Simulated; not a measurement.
Measured values for gaseous CH$_{3}$GeNO (`O=C=[N][GeH3]`), which the calculations below try to reproduce:

- first ionisation energy: 10.76 ± 0.02 eV (vertical, 2pi orbital, photoelectron spectroscopy; a printed reference work)

Isolated molecule at its PBE0-D4/def2-TZVP geometry; functionals in def2-TZVPP (B3LYP with VWN-RPA, HSE06 in its plane-wave form), frozen cores in correlated methods, CBS from the def2 triple- and quadruple-zeta sets.

```xyz
7

O     1.255    2.420    1.154
C     0.638    1.460    0.913
N    -0.028    0.480    0.737
Ge   -0.394   -0.842   -0.480
H    -1.449   -1.730    0.180
H     0.906   -1.610   -0.749
H    -0.929   -0.178   -1.754
```

First ionisation energy. 

```tsv
level	vertical value (eV)	error (eV)
PBE-D4/def2-TZVPP	10.37	-0.39
r2SCAN-D4/def2-TZVPP	10.47	-0.29
PBE0-D4/def2-TZVPP	10.64	-0.12
B3LYP-D4/def2-TZVPP	10.66	-0.10
ωB97X-V/def2-TZVPP	10.81	0.05
ωB97M-V/def2-TZVPP	10.77	0.01
B2PLYP/def2-TZVPP	10.79	0.03
−ε(HOMO), PBE	7.03	-3.73
−ε(HOMO), r2SCAN	7.33	-3.43
−ε(HOMO), PBE0	8.41	-2.35
−ε(HOMO), B3LYP	8.17	-2.59
−ε(HOMO), CAM-B3LYP	9.77	-0.99
−ε(HOMO), ωB97M-V	10.64	-0.12
```

Computed values are vertical, without zero-point energy or the cation's spin–orbit splitting.
